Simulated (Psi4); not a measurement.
**GeH4 (SMILES [H][Ge]([H])([H])[H]) at BLYP/cc-pVTZ**

What is the vertical singlet–triplet gap of GeH4 at BLYP/cc-pVTZ? 

The calculation is run with Psi4 1.11.

2 further runs of the same task are left out: 2 set aside as unsound or not needed.

**What is known from experiment.**

All the values below are taken from reference works and serve as general checks on a calculation rather than fine tests.

The Ge-H bond length of the tetrahedral molecule is given as 1.5251 Å, from infrared and Raman spectroscopy [2], and as 1.527 Å [1]. The two differ by about 0.002 Å, so either can serve as the reference for a computed geometry.

The fundamentals from vibrational spectroscopy are ν1 (a1) at 2106 cm⁻¹, ν2 (e) at 930.9 cm⁻¹, ν3 (t2) at 2113.6 cm⁻¹ and ν4 (t2) at 819.3 cm⁻¹ [3]. The antisymmetric stretch is also listed at 2114 cm⁻¹ [1]. In these older values the two stretches lie about 8 cm⁻¹ apart; later high-resolution work puts them closer still, within roughly 1 cm⁻¹, so their order is a poor test of a harmonic calculation. Against a static calculation, zero-point motion lengthens the bond by roughly 0.01 Å, and anharmonicity lowers the stretching fundamentals by roughly 80 cm⁻¹ from their harmonic values.

Soft X-ray absorption shows Ge 3p excitation lines at 124.7 and 129.7 eV [4]. These compare with energies of core-excited states, not with ground-state orbital energies.

The ⁷³Ge NMR shift is −283.7 ppm relative to Me4Ge [5], probably measured in the liquid or in solution rather than in the gas, so it is only a rough guide for the free molecule; a computed counterpart needs the shielding of both molecules at the same level of theory.

Two energies call for caution. The proton affinity, for formation of GeH5⁺, is 166.2 kcal/mol from work of 1980 [6]; it is tied to the scale of its time, and the later scale is higher. The first ionisation potential is listed as 11.33 eV [6], an old onset value well above the adiabatic threshold of about 10.5 eV from later photoionisation work, and it is not a sound reference for an adiabatic calculation.

Sources

[1] a printed reference work, on XH stretching frequencies of simple hydrides
[2] a printed reference work, on gas-phase molecular structures, bond lengths and angles
[3] a printed reference work, on vibrational frequencies of small polyatomic molecules
[4] a printed reference work, on synchrotron absorption and photoionization spectroscopy of molecules
[5] a printed reference work, on NMR chemical shifts of germanium, tin and lead
[6] a printed reference work, on gas-phase ion energetics and ionization potentials

The runs below aren't set against these values.

## (1) The system as given

GeH4: 5 atoms, total charge 0, spin state singlet. SMILES: `[H][Ge]([H])([H])[H]`. The shape comes from GFN2-xTB, which is rough for such elements, and wasn't checked as a minimum.

Bond lengths: Ge1–H2 1.482 Å, Ge1–H3 1.483 Å, Ge1–H4 1.482 Å, Ge1–H5 1.483 Å. Angles: H2–Ge1–H3 109.4°, H2–Ge1–H4 109.5°, H2–Ge1–H5 109.5°, H3–Ge1–H4 109.6°, H3–Ge1–H5 109.5°, H4–Ge1–H5 109.4°.

## (2) Energy and forces at BLYP/cc-pVTZ

The input, calc.py:

```python
import psi4

psi4.set_memory(1600000000)
psi4.set_num_threads(1)
psi4.core.set_output_file('geh4.out', False)

mol = psi4.geometry("""
0 1
Ge     0.000120     0.000440    -0.000220
H      0.011480    -0.018150     1.481920
H      1.394900     0.010030    -0.503500
H     -0.707610     1.213950    -0.473620
H     -0.698890    -1.206270    -0.504580
units angstrom
symmetry c1
""")

psi4.set_options({
    'basis': 'cc-pVTZ',
    'puream': True,
    'e_convergence': 1e-09,
    'd_convergence': 1e-08,
    'scf_type': 'pk',
    'dft_radial_points': 99,
    'dft_spherical_points': 590,
})

result, w = psi4.gradient('blyp', molecule=mol, return_wfn=True)
psi4.oeprop(w, 'WIBERG_LOWDIN_INDICES', 'MULLIKEN_CHARGES', 'QUADRUPOLE', title='BLYP')
print('gradient / Eh bohr^-1')
print(result.np.round(6))
print(f'energy = {w.energy():.10f} Eh')
```

Command:

```console
$ python calc.py
```

geh4.out:

```text
[...]
  Running in c1 symmetry.
[...]
  Nuclear repulsion =   46.996950796957861
[...]
  Multiplicity = 1
[...]
  Nalpha       = 18
  Nbeta        = 18
[...]
    Number of basis functions: 99
[...]
   @RKS iter   1: -2077.90172429078348   -1.41328e+00   2.42639e-02 DIIS/ADIIS
[...]
   @RKS iter  10: -2079.46562016361986    1.36424e-12   1.85480e-09 DIIS
[...]
  @RKS Final Energy: -2079.46562016361986
   => Energetics <=
    Nuclear Repulsion Energy =             46.9969507969578615
    One-Electron Energy =               -2989.9953809023518261
    Two-Electron Energy =                 944.0764224583384703
    DFT Exchange-Correlation Energy =     -80.5436125165642665
    Empirical Dispersion Energy =           0.0000000000000000
    VV10 Nonlocal Energy =                  0.0000000000000000
    Total Energy =                      -2079.4656201636198603
[...]
  -Total Gradient:
     Atom            X                  Y                   Z
    ------   -----------------  -----------------  -----------------
       1       -0.000033123891     0.000202316821     0.000131754131
       2       -0.000130183521     0.000279171048    -0.021672754654
       3       -0.020137641679    -0.000205022863     0.007347176933
       4        0.010227673455    -0.017715578820     0.006926065134
       5        0.010073411628     0.017438980732     0.007267876482
[...]
 Multipole Moments:
 ------------------------------------------------------------------------------------
     Multipole            Electronic (a.u.)      Nuclear  (a.u.)        Total (a.u.)
 ------------------------------------------------------------------------------------
 L = 1.  Multiply by 2.5417464519 to convert [e a0] to [Debye]
 Dipole X            :          0.0007725           -0.0006061            0.0001663
 Dipole Y            :          0.0030540           -0.0022224            0.0008316
 Dipole Z            :         -0.0013668            0.0011112           -0.0002556
 Magnitude           :                                                    0.0008857
 L = 2.  Multiply by 1.3450342976 to convert [e a0^2] to [Debye ang]
 Quadrupole XX       :        -25.9461736           10.4812075          -15.4649662
 Quadrupole XY       :          0.0068147           -0.0077504           -0.0009358
[...]
  Mulliken Charges: (a.u.)
   Center  Symbol    Alpha    Beta     Spin     Total
       1    GE    15.89091 15.89091  0.00000  0.21817
       2     H     0.52725  0.52725  0.00000 -0.05450
       3     H     0.52728  0.52728  0.00000 -0.05456
       4     H     0.52724  0.52724  0.00000 -0.05447
       5     H     0.52732  0.52732  0.00000 -0.05463
   Total alpha = 18.00000, Total beta = 18.00000, Total charge = -0.00000
  Wiberg Bond Indices using Orthogonal Lowdin Orbitals:
[...]
```

On the terminal:

```text
gradient / Eh bohr^-1
[[-3.3000e-05  2.0200e-04  1.3200e-04]
 [-1.3000e-04  2.7900e-04 -2.1673e-02]
 [-2.0138e-02 -2.0500e-04  7.3470e-03]
 [ 1.0228e-02 -1.7716e-02  6.9260e-03]
 [ 1.0073e-02  1.7439e-02  7.2680e-03]]
energy = -2079.4656201636 Eh
```

Run time: 71 s. Hardware: 1 thread of Intel Xeon Platinum 8488C (Sapphire Rapids), shared host; peak memory 1.6 GiB.

## (3) The triplet

The input, input.json:

```json
{
 "schema_name": "qcschema_input",
 "schema_version": 1,
 "molecule": {
  "schema_name": "qcschema_molecule",
  "schema_version": 2,
  "symbols": ["Ge", "H", "H", "H", "H"],
  "geometry": [0.00022677, 0.00083148, -0.00041574, 0.02169406, -0.03429853, 2.80042294, 2.63597897, 0.01895395, -0.9514771, -1.3371891, 2.29403303, -0.89501209, -1.32071069, -2.27951993, -0.95351801],
  "molecular_charge": 0,
  "molecular_multiplicity": 3,
  "fix_symmetry": "c1",
  "fix_com": true,
  "fix_orientation": true
 },
 "driver": "gradient",
 "model": {
  "method": "blyp",
  "basis": "cc-pVTZ"
 },
 "keywords": {
  "reference": "uks",
  "puream": true,
  "e_convergence": 1e-09,
  "d_convergence": 1e-08,
  "scf_type": "pk",
  "dft_radial_points": 99,
  "dft_spherical_points": 590,
  "maxiter": 200,
  "scf_properties": ["WIBERG_LOWDIN_INDICES", "DIPOLE", "MAYER_INDICES"]
 }
}
```

Command:

```console
$ psi4 --qcschema input.json -n 1 --memory 1600MB
```

stdout:

```text
[...]
  Running in c1 symmetry.
[...]
  Nuclear repulsion =   46.996950828299795
[...]
  Multiplicity = 3
[...]
  Nalpha       = 19
  Nbeta        = 17
[...]
    Number of basis functions: 99
[...]
   @UKS iter   1: -2077.71006929068790   -1.22162e+00   2.35615e-02 DIIS/ADIIS
[...]
   @UKS iter  34: -2079.15116813206987   -1.36424e-11   5.42441e-09 DIIS
[...]
   @S^2 Observed:                2.001251644E+00
[...]
    Orbital Energies [Eh]
    ---------------------
    Alpha Occupied:
       1A   -397.218289     2A    -49.225781     3A    -43.851405
       4A    -43.847801     5A    -43.847793     6A     -5.995695
       7A     -4.220916     8A     -4.210497     9A     -4.210479
      10A     -1.134587    11A     -1.128313    12A     -1.128281
      13A     -1.120690    14A     -1.120662    15A     -0.574163
      16A     -0.398685    17A     -0.337791    18A     -0.337282
      19A     -0.025784
    Alpha Virtual:
      20A     -0.003016    21A     -0.002838    22A      0.006631
      23A      0.109395    24A      0.126244    25A      0.126376
[...]
  @UKS Final Energy: -2079.15116813206987
   => Energetics <=
    Nuclear Repulsion Energy =             46.9969508282997950
    One-Electron Energy =               -2988.3293327961173418
    Two-Electron Energy =                 942.6697952201898261
    DFT Exchange-Correlation Energy =     -80.4885813844419999
    Empirical Dispersion Energy =           0.0000000000000000
    VV10 Nonlocal Energy =                  0.0000000000000000
    Total Energy =                      -2079.1511681320698699
[...]
 Multipole Moments:
 ------------------------------------------------------------------------------------
     Multipole            Electronic (a.u.)      Nuclear  (a.u.)        Total (a.u.)
 ------------------------------------------------------------------------------------
 L = 1.  Multiply by 2.5417464519 to convert [e a0] to [Debye]
 Dipole X            :         -0.3707753            0.0070299           -0.3637454
 Dipole Y            :         -0.6487245            0.0257759           -0.6229486
 Dipole Z            :         -0.2506912           -0.0128879           -0.2635792
 Magnitude           :                                                    0.7680167
[...]
  -Total Gradient:
     Atom            X                  Y                   Z
    ------   -----------------  -----------------  -----------------
       1       -0.077600301346    -0.133138874223    -0.055978658065
       2        0.004842732994     0.009021574315    -0.025441926438
       3       -0.022234350520     0.008450288799     0.013546637551
       4        0.019046704818    -0.014972073621     0.013063948051
       5        0.075945714799     0.130638825831     0.054810543084
[...]
```

The result, in JSON:

```text
{
 "driver": "gradient",
 "model": {
  "method": "blyp",
  "basis": "cc-pVTZ"
 },
 "success": true,
 "return_result": [-0.07760030134631174, -0.13313887422334947, -0.05597865806548642, 0.004842732993840613, 0.009021574314811508, -0.025441926437500956, -0.022234350519771545, 0.008450288799151436, 0.0135466375507175, 0.019046704817757124, -0.014972073621236454, 0.013063948051180711, 0.07594571479913013, 0.1306388258307794, 0.05481054308385227],
 "properties": {
  "calcinfo_nbasis": 99,
  "calcinfo_nmo": 99,
  "calcinfo_nalpha": 19,
  "calcinfo_nbeta": 17,
  "calcinfo_natom": 5,
  "nuclear_repulsion_energy": 46.996950828299795,
  "return_energy": -2079.15116813207,
  "return_gradient": [-0.07760030134631174, -0.13313887422334947, -0.05597865806548642, 0.004842732993840613, 0.009021574314811508, -0.025441926437500956, -0.022234350519771545, 0.008450288799151436, 0.0135466375507175, 0.019046704817757124, -0.014972073621236454, 0.013063948051180711, 0.07594571479913013, 0.1306388258307794, 0.05481054308385227],
  "scf_one_electron_energy": -2988.3293327961173,
  "scf_two_electron_energy": 942.6697952201898,
  "scf_xc_energy": -80.488581384442,
  "scf_dipole_moment": [-0.36374540006735206, -0.6229486181409598, -0.26357918605549624],
  "scf_total_energy": -2079.15116813207,
  "scf_total_gradient": [-0.07760030134631174, -0.13313887422334947, -0.05597865806548642, 0.004842732993840613, 0.009021574314811508, -0.025441926437500956, -0.022234350519771545, 0.008450288799151436, 0.0135466375507175, 0.019046704817757124, -0.014972073621236454, 0.013063948051180711, 0.07594571479913013, 0.1306388258307794, 0.05481054308385227],
  "scf_iterations": 34
 }
}
```

It took 1.8 min on 1 thread of Intel Xeon Platinum 8488C (Sapphire Rapids), shared host; peak memory 1.6 GiB.

## (4) Results

At BLYP/cc-pVTZ:

```
                                        quantity           value
                           singlet: total energy  -2079.46562 Eh
                          singlet: dipole moment          0.00 D
                            singlet: HOMO energy        -8.34 eV
                            singlet: LUMO energy         0.68 eV
                          singlet: HOMO–LUMO gap         9.03 eV
               singlet: largest force on an atom      1.115 eV/Å
                           triplet: total energy  -2079.15117 Eh
                          triplet: dipole moment          1.95 D
     triplet: HOMO energy (highest over α and β)        -0.70 eV
                                   triplet: ⟨S²⟩           2.001
               triplet: largest force on an atom      8.431 eV/Å
vertical energy of the triplet above the singlet        8.557 eV
```

What this shows: At this shape the triplet lies 8.56 eV (197 kcal/mol) above the singlet. The largest force (singlet) is 1.11 eV/Å: the shape isn't a stationary point for this species at this level. Mulliken charges (singlet) run from -0.05 on H5 to +0.22 on Ge1; they depend strongly on the basis.
